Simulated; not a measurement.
# CuCl: the cost of one run

Method: DFT PBEsol, scalar-relativistic, plane waves, PAW.

### 1 Starting point

It takes space group F-43m (No. 216, cubic). The conventional cell has a = 5.356 Å, b = 5.356 Å, c = 5.356 Å, α = 90.00°, β = 90.00°, γ = 90.00°. Zn (site symmetry -43m) has 4 S at 2.32 Å as nearest neighbours. S (site symmetry -43m) is surrounded by 4 Zn at 2.32 Å.

As a file:

```
Zn S
1.0
     0.00000    2.67805    2.67805
     2.67805    0.00000    2.67805
     2.67805    2.67805    0.00000
Zn S
1 1
Direct
  0.00000 0.00000 0.00000
  0.25000 0.25000 0.25000
```

It goes back to an entry of the Materials Project.

This cell was relaxed beforehand with the same method: volume 19.21 Å³/atom, gap on the mesh 2.09 eV.

### 2 The substitution S → Cl, Zn → Cu

The start of CuCl: fractional positions of relaxed ZnS, cell scaled by 1.020 to suit the new radii. Atoms that may carry a moment start with parallel spins.

### 3 Quick check of gap, pressure and forces (CuCl)

Contents of input.yaml:

```yaml
crystal:
  lattice:
    - [0.0, 2.7320509563, 2.7320509563]
    - [2.7320509563, 0.0, 2.7320509563]
    - [2.7320509563, 2.7320509563, 0.0]
  atoms:
    - { symbol: Cu, position: [0.0, 0.0, 0.0], spin: 1.0 }
    - { symbol: Cl, position: [0.25, 0.25, 0.25] }
basis:
  ecutwfc: 420
kpoints:
  mp_grid: { grid: [6, 6, 6] }
hamiltonian:
  xc: pbesol
scf:
  occupations: { method: gaussian, width: 0.1 }
  lower_state_search: "off"
output:
  forces: true
  stress: true
  eigenvalues: true
  populations: true
magnetization:
  spin_polarized: true
```

Q: Estimate wall time and peak memory on 1 thread of an Arm CPU, shared host.

About 8.1 s, with a peak of 0.29 GiB.
